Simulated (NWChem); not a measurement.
**BLYP-D2/jun-cc-pV(D+d)Z (density fitting with weigend coulomb fitting) run of SiF2 (SMILES F[Si]F)**

Aim: the vertical ionisation energy of SiF2 at BLYP-D2/jun-cc-pV(D+d)Z (density fitting with weigend coulomb fitting), from 2 runs. 

The calculation is run with NWChem 7.3.0.

2 further runs of the same task are left out: 2 set aside as unsound or not needed.

**Experimental background.**

The species is the free difluorosilylene molecule, with a singlet ground state, X ¹A₁. All values are taken from reference works.

Geometry offers the most direct comparison. Microwave spectroscopy gives an equilibrium Si–F distance of 1.590 Å and an equilibrium F–Si–F angle of 100.8° [5], which correspond to the minimum of a calculated potential surface. The effective r₀ angle is 101.0° [4]. The rotational constants A₀ = 1.021, B₀ = 0.294 and C₀ = 0.228 cm⁻¹ [4] belong to the ground vibrational level, so constants computed from a static geometry differ from them by vibrational averaging.

For the gas, the symmetric stretch is given as 853 cm⁻¹ and the bend as 344 cm⁻¹ [3]. A second compilation puts the bend at 345 cm⁻¹, listed with matrix data but possibly from gas-phase work, and the symmetric and antisymmetric stretches of the matrix-isolated molecule at 851.5 and 864.6 cm⁻¹ [2]. These are observed fundamentals. Harmonic frequencies should lie above them, by roughly 10 cm⁻¹ for the stretches and less for the bend. The matrix values also contain a shift due to the host, which a calculation on the free molecule leaves out.

The electric dipole moment of the singlet is 1.23 ± 0.02 D [1].

Two excited states have r₀ structures from electronic spectroscopy. The triplet ³B₁ has a bond length of 1.586 Å and an angle of 113.1°, and the singlet ¹B₁ has 1.601 Å and 115.9° [3]. The origin T₀₀ of the triplet lies 26319.478 cm⁻¹ above the ground state [3]. It connects the lowest vibrational levels of the two states, so its counterpart is the adiabatic energy difference corrected for the change in zero-point energy, not the vertical excitation energy. The singlet A ¹B₁ is excited from the ground state at 225 nm in laser-induced fluorescence on fluorine-containing plasmas [6]. That wavelength marks a vibronic transition and is likewise no measure of the vertical energy.

The enthalpy of formation is much less settled. The values for the gas are −638 ± 6 kJ/mol at 298 K [9], −619 ± 17 kJ/mol from tensimetric work [7], −587.85 kJ/mol [8] and −582 kJ/mol from transpiration measurements [7]. The first two agree within their uncertainties. The last two are older values and carry less weight. With 56 kJ/mol between the extremes, the set can expose a gross error in a computed enthalpy but cannot rank good methods.

The first ionisation energy of 11.29 ± 0.1 eV, from retarding-potential-difference electron impact [10], is an old threshold. Later values are lower, near 10.8 eV, and it is a poor target for calculation.

Sources

[1] a printed reference work, on gas-phase electric dipole moments of inorganic molecules
[2] a printed reference work, on vibrational frequencies of triatomic metal halides
[3] a printed reference work, on spectroscopy of triatomic heavy carbene analogs
[4] a printed reference work, on rotational constants and geometry of small molecules
[5] a printed reference work, on gas-phase molecular structures of inorganic molecules
[6] a printed reference work, on laser-induced fluorescence detection of plasma species
[7] a printed reference work, on structures and heats of formation of silylenes
[8] a printed reference work, on thermochemical and exergy tables of inorganic chemicals
[9] a printed reference work, on enthalpies of formation of free radicals
[10] a printed reference work, on ionization and appearance potentials of silicon compounds

The runs below aren't set against these values.

## 1. The structure to begin with

SiF2: 3 atoms, total charge 0, spin state singlet. As SMILES, `F[Si]F`. The shape is that of a GFN2-xTB optimisation.

Bond lengths: Si1–F2 1.617 Å, Si1–F3 1.616 Å. Angles: F2–Si1–F3 92.6°.

## 2. Energy and gradient at BLYP-D2/jun-cc-pV(D+d)Z (density fitting with weigend coulomb fitting)

Contents of struct.nw:

```
START struct
TITLE "F2Si BLYP"
memory total 2200 mb

GEOMETRY units angstrom noautosym nocenter
zmatrix
  Si
  F 1 r2
  F 1 r3 2 a3
variables
  r2 1.617443
  r3 1.615613
  a3 92.55524
end
END

BASIS "ao basis" spherical bse
* library "jun-cc-pV(D+d)Z"
END

BASIS "cd basis" spherical
* library "weigend coulomb fitting"
END

DFT
xc becke88 lyp
disp vdw 2
grid fine
convergence energy 1e-08
noprint "final vectors analysis"
END

TASK dft gradient
```

On the command line:

```sh
$ nwchem struct.nw > struct.out
```

Standard output, shortened:

```text
[...]
          Wavefunction type:  closed shell.
          No. of atoms     :     3
          No. of electrons :    32
[...]
          Charge           :     0
          Spin multiplicity:     1
[...]
          AO basis - number of functions:    63
[...]
              XC Information
              --------------
                    Becke 1988 Exchange Functional  1.000
              Lee-Yang-Parr Correlation Functional  1.000
[...]
 d= 0,ls=0.0,diis     1   -489.1752916135 -5.90D+02  2.90D-02  8.75D-01     1.2
[...]
 d= 0,ls=0.0,diis     8   -489.2790385748  5.46D-09  2.93D-06  1.09D-07     3.1
         Total DFT energy =     -489.279038574801
      One electron energy =     -880.239896924097
           Coulomb energy =      331.945761354032
    Exchange-Corr. energy =      -41.822839061366
 Nuclear repulsion energy =      100.838236511756
    Dispersion correction =       -0.000300455126
[...]
  wavefunction    = closed shell
                         DFT ENERGY GRADIENTS
    atom               coordinates                        gradient
                 x          y          z           x          y          z
   1 Si      0.000000   0.000000   0.000000    0.019660   0.000000   0.017732
   2 F       0.000000   0.000000   3.056524    0.014624  -0.000000  -0.033917
   3 F       3.050030   0.000000  -0.136114   -0.034285  -0.000000   0.016186
[...]
```

Wall time 4.5 s (1 thread of Intel Xeon at 2.80GHz (Skylake/Cascade Lake), shared host); peak memory 0.12 GiB.

## 3. The doublet cation

Contents of nw.nw:

```
start nw
title "F2Si"
memory 2200 mb
charge 1

geometry noautosym nocenter
   zmatrix
     Si
     F 1 1.617443
     F 1 1.615613 2 92.55524
   end
end

basis spherical bse
   Si library "jun-cc-pV(D+d)Z"
   F library "jun-cc-pV(D+d)Z"
end

basis "cd basis" spherical
   Si library "weigend coulomb fitting"
   F library "weigend coulomb fitting"
end

dft
   xc becke88 lyp
   mult 2
   disp vdw 2
   grid fine
   convergence energy 1e-08
   maxiter 150
end

task dft gradient
```

On the command line:

```sh
$ nwchem nw.nw > nw.out
```

Standard output, shortened:

```text
[...]
          Wavefunction type:  spin polarized.
          No. of atoms     :     3
          No. of electrons :    31
[...]
          Charge           :     1
          Spin multiplicity:     2
[...]
          AO basis - number of functions:    63
[...]
              XC Information
              --------------
                    Becke 1988 Exchange Functional  1.000
              Lee-Yang-Parr Correlation Functional  1.000
[...]
 d= 0,ls=0.0,diis     1   -488.5554129067 -5.89D+02  2.68D-02  7.81D-01     1.4
[...]
 d= 0,ls=0.0,diis    11   -488.8658304856 -5.63D-09  1.22D-06  1.70D-08     5.9
[...]
         Total DFT energy =     -488.865830485553
      One electron energy =     -870.183163763533
           Coulomb energy =      321.967853374814
    Exchange-Corr. energy =      -41.488456153463
 Nuclear repulsion energy =      100.838236511756
    Dispersion correction =       -0.000300455126
[...]
      <S2> =      0.7517 (Exact =     0.7500)
[...]
  wavefunction    = open shell
                         DFT ENERGY GRADIENTS
    atom               coordinates                        gradient
                 x          y          z           x          y          z
   1 Si      0.000000   0.000000   0.000000   -0.029525  -0.000000  -0.029282
   2 F       0.000000   0.000000   3.056524    0.030995   0.000000  -0.001845
   3 F       3.050030   0.000000  -0.136114   -0.001470   0.000000   0.031126
[...]
```

It took 7.5 s on 1 thread of Intel Xeon at 2.80GHz (Skylake/Cascade Lake), shared host; peak memory 0.12 GiB.

## 4. Summary of results

Level: BLYP-D2/jun-cc-pV(D+d)Z (density fitting with weigend coulomb fitting).

| quantity | value |
| --- | --- |
| singlet SiF2: total energy | -489.27904 Eh |
| singlet SiF2: dipole moment | 1.80 D |
| singlet SiF2: dispersion energy | -0.79 kJ/mol |
| singlet SiF2: largest force on an atom | 1.950 eV/Å |
| doublet cation: total energy | -488.86583 Eh |
| doublet cation: HOMO energy (highest over α and β) | -16.54 eV |
| doublet cation: LUMO energy (lowest over α and β) | -15.00 eV |
| doublet cation: dispersion energy | -0.79 kJ/mol |
| doublet cation: ⟨S²⟩ | 0.752 |
| doublet cation: largest force on an atom | 2.138 eV/Å |
| vertical ionisation energy (to the doublet cation) | 11.244 eV |

Removing an electron at fixed nuclei costs 11.24 eV (259 kcal/mol). The largest force (singlet SiF2) is 1.95 eV/Å: the shape isn't a stationary point for this species at this level.
